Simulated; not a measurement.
# One shape, several levels: P2 (diphosphorus)

Wanted: a comparison of 6 runs (UHF/STO-3G, B3LYP/STO-3G, PBE/STO-3G, UPBE/STO-3G, UPBE0/STO-3G, RPA@PBE/STO-3G) of P2 (diphosphorus). 

The results are computed with an electronic-structure code.

36 further runs of the same task are left out: 13 that didn't finish, 23 set aside as unsound or not needed.

**Experimental background.**

Diphosphorus, P₂: measured properties of the free molecule

All the values here are for P₂ in the gas and are taken from reference works.

Spectroscopy gives the geometry and the vibration of the molecule in its electronic ground state, X ¹Σg⁺. Ultraviolet spectroscopy puts the equilibrium P–P distance at 1.8931 Å [8]. Other compiled equilibrium distances are 1.8939 Å [5] and 1.89 Å [7], so the two more closely quoted lengths differ by 0.0008 Å. The harmonic vibrational constant ωₑ is given as 780.89 cm⁻¹ [5] and 780.8 cm⁻¹ [7]. Both are harmonic constants, to be compared with a calculated harmonic frequency; the observed fundamental lies a few cm⁻¹ lower because the bond is anharmonic.

Ionisation of the neutral molecule requires 10.53 eV [9] or 10.56 eV [7], a difference of 0.03 eV.

For dissociation into two phosphorus atoms, the energy D₀ of the ground state is 5.031 eV [5]. A second compilation gives a dissociation energy of 5.03 eV [6], and a third gives a P–P bond energy of 117 kcal/mol [4], or about 5.1 eV. D₀ is counted from the lowest vibrational level, so the well depth from a static calculation has to be reduced by the zero-point energy, about 0.05 eV, before the two are compared.

Thermochemical data give the enthalpy of formation of the gas from white phosphorus. The compiled values are 144.0 ± 2 kJ/mol at 298.15 K [3] and 143.65 ± 2.1 kJ/mol [1], which agree well within their uncertainties. An older value, 33.82 kcal/mol at 298.15 K [2], is lower by roughly 2 kJ/mol. White phosphorus is not the most stable form of the element, and a calculation that takes black phosphorus as its reference should give a larger enthalpy of formation.

Sources

[1] a printed reference work, on standard thermodynamic properties of minerals and elements
[2] a printed reference work, on heats and free energies of formation of compounds
[3] a printed reference work, on standard thermochemical values of elements and compounds
[4] a printed reference work, on lone pairs, electronegativity and diatomic bond energies
[5] a printed reference work, on spectroscopic constants of diatomic molecules
[6] a printed reference work, on electron affinities and diatomic molecule dissociation energies
[7] a printed reference work, on atomic polarizabilities and spectroscopic constants of diatomic molecules
[8] a printed reference work, on gas-phase molecular structures of inorganic molecules
[9] a printed reference work, on ionic radii, ionisation potentials and electron affinities

This is context; the session makes no direct comparison.

## (1) The structure to begin with

P2 has 2 atoms, charge 0, and is taken as a singlet. As SMILES, `P#P`. The P2–P1 distance was set to 3.787 Å, away from the relaxed value.

## (2) The energy at UHF/STO-3G (run 1)

The input, in.yaml:

```yaml
crystal:
  periodic: [false, false, false]
  atoms:
    - {symbol: P, position_ang: [0.000000, 0.000000, -1.893400]}
    - {symbol: P, position_ang: [0.000000, 0.000000, 1.893400]}
basis:
  gaussian:
    orbitals: STO-3G
magnetization:
  spin_polarized: true
  initial_magnetization: 0
hamiltonian:
  xc: hf
accuracy: high
```

Started as:

```bash
$ dft run in.yaml --threads 1 --pin off --max-ram 2610MiB --events-out events.jsonl --progress --plain --runs-dir runs
```

What it wrote:

```text
Warning: RAYON_NUM_THREADS=1 ignored (pool sized by the plan → 1); use --threads N
Functional definition: HF
  name "HF"
  exchange = exact_x
  correlation = 0
267 factors; integrals over basis functions are off by at most 3.9e-9 eV
mean field evaluation 1: about -18316.6040 eV, gradient 1.0e0 eV
mean field evaluation 2: about -18316.6058 eV, gradient 1.0e0 eV
mean field evaluation 4: about -18316.6232 eV, gradient 4.7e-4 eV
mean field evaluation 8: about -18316.6232 eV, gradient 4.8e-7 eV
mean field evaluation 16: about -18317.3805 eV, gradient 4.9e0 eV
mean field evaluation 32: about -18330.0938 eV, gradient 1.4e-2 eV
mean field -18333.34607146 eV, -673.7380413378 hartree, gradient 7.0e-9 eV, S^2 2.993091; 5 other end points of the search recorded, 0 dependent functions left out
reference -18333.34607146 eV, -673.7380413378 hartree; 15, 15 occupied and 3, 3 virtual orbitals, 267 factors
Total energy: -18333.34607146 eV, -673.7380413378 hartree
```

Wall time 0.27 s (1 thread of Arm Neoverse V2, shared host).

## (3) A single-point energy at B3LYP/STO-3G (run 2)

The input, job.yaml:

```yaml
crystal:
  periodic: [false, false, false]
  atoms:
    - {symbol: P, position_ang: [0.000000, 0.000000, -1.893400]}
    - {symbol: P, position_ang: [0.000000, 0.000000, 1.893400]}
basis:
  gaussian: {orbitals: STO-3G}
hamiltonian: {xc: {name: B3LYP}}
magnetization: {spin_polarized: false}
accuracy: high
```

Started as:

```bash
$ dft run job.yaml --threads 1 --pin off --max-ram 2610MiB --events-out events.jsonl --progress --plain --runs-dir runs
```

What it wrote (excerpt; [...] marks lines left out):

```text
Warning: RAYON_NUM_THREADS=1 ignored (pool sized by the plan → 1); use --threads N
Functional definition: B3LYP
  name "B3LYP"
[...]
267 factors; integrals over basis functions are off by at most 3.9e-9 eV
[...]
mean field -18354.31774249 eV, -674.5087360330 hartree, gradient 4.3e-8 eV, S^2 0.000000; 16 other end points of the search recorded, 0 dependent functions left out
reference -18354.31776899 eV, -674.5087370071 hartree; 15, 15 occupied and 3, 3 virtual orbitals, 267 factors
Total energy: -18354.31776899 eV, -674.5087370071 hartree
```

Wall time 3.3 s (1 thread of Arm Neoverse V2, shared host).

Runs 3 to 5 aren't shown in full; the table further down has their settings and results.

## (4) The energy at RPA@PBE/STO-3G (run 6)

The input, run.yaml:

```yaml
basis:
  gaussian: {orbitals: STO-3G}
crystal:
  periodic: [false, false, false]
  atoms:
    - symbol: P
      position_ang: [0.000000, 0.000000, -1.893400]
    - symbol: P
      position_ang: [0.000000, 0.000000, 1.893400]
accuracy: high
hamiltonian: {xc: {name: PBE}}
correlation: {method: rpa, frozen_orbitals: {P: 5}}
```

Started as:

```bash
$ dft run run.yaml --threads 1 --pin off --max-ram 2610MiB --events-out events.jsonl --progress --plain --runs-dir runs
```

What it wrote (excerpt; [...] marks lines left out):

```text
Warning: RAYON_NUM_THREADS=1 ignored (pool sized by the plan → 1); use --threads N
Functional definition: PBE
  name "PBE"
[...]
267 factors; integrals over basis functions are off by at most 3.9e-9 eV
[...]
mean field -18346.47417553 eV, -674.2204902639 hartree, gradient 1.7e-10 eV, S^2 0.000000; 11 other end points of the search recorded, 0 dependent functions left out; unrestricted orbitals would lower it
[...]
unrestricted determinant -18330.09050507 eV, -673.6184014796 hartree, S^2 2.9906
10 core orbitals not correlated: weight in the atoms' cores, before any rotation towards them, 1.000 or more for the frozen orbitals, at most 0.000 for the correlated occupied ones
reference -18316.48755035 eV, -673.1185021141 hartree; 5, 5 occupied and 3, 3 virtual orbitals, 267 factors
Total energy: -18331.93588685 eV, -673.6862180094 hartree
```

Wall time 2.5 s (1 thread of Arm Neoverse V2, shared host).

## (5) The series

```
run           level  frozen core orbitals  energy (Eh)  wall time
  1      UHF/STO-3G                     –  -673.738041     0.27 s
  2    B3LYP/STO-3G                     –  -674.508737      3.3 s
  3      PBE/STO-3G                     –  -674.220490      1.6 s
  4     UPBE/STO-3G                     –  -674.361402      4.5 s
  5    UPBE0/STO-3G                     –  -674.482240      7.8 s
  6  RPA@PBE/STO-3G                    10  -673.686218      2.5 s
```

## (6) Summary of results

| quantity | value |
| --- | --- |
| run 6: total energy | -673.68622 Eh |
| run 6: RPA correlation energy (valence) | -567.7 mEh |

**Reading.** Totals of different functionals can't be ranked against each other. In run 6 the log says that unrestricted orbitals would lower the reference, so the values rest on an unstable closed-shell determinant (other closed-shell runs at this shape may share the fault). In runs 1, 2, 3, 4, 5, 6 the basis is minimal, so the values are rough. In runs 2, 3, 6 a closed-shell determinant meets a far-stretched bond, which it describes badly. Spin contamination of the reference: run 1 ⟨S²⟩ = 2.99, run 5 ⟨S²⟩ = 2.97, run 4 ⟨S²⟩ = 2.94. Where it is this large, the reference is a mixture of spin states, and values that rest on it are in doubt. All runs together took 20 s, the longest 7.8 s.
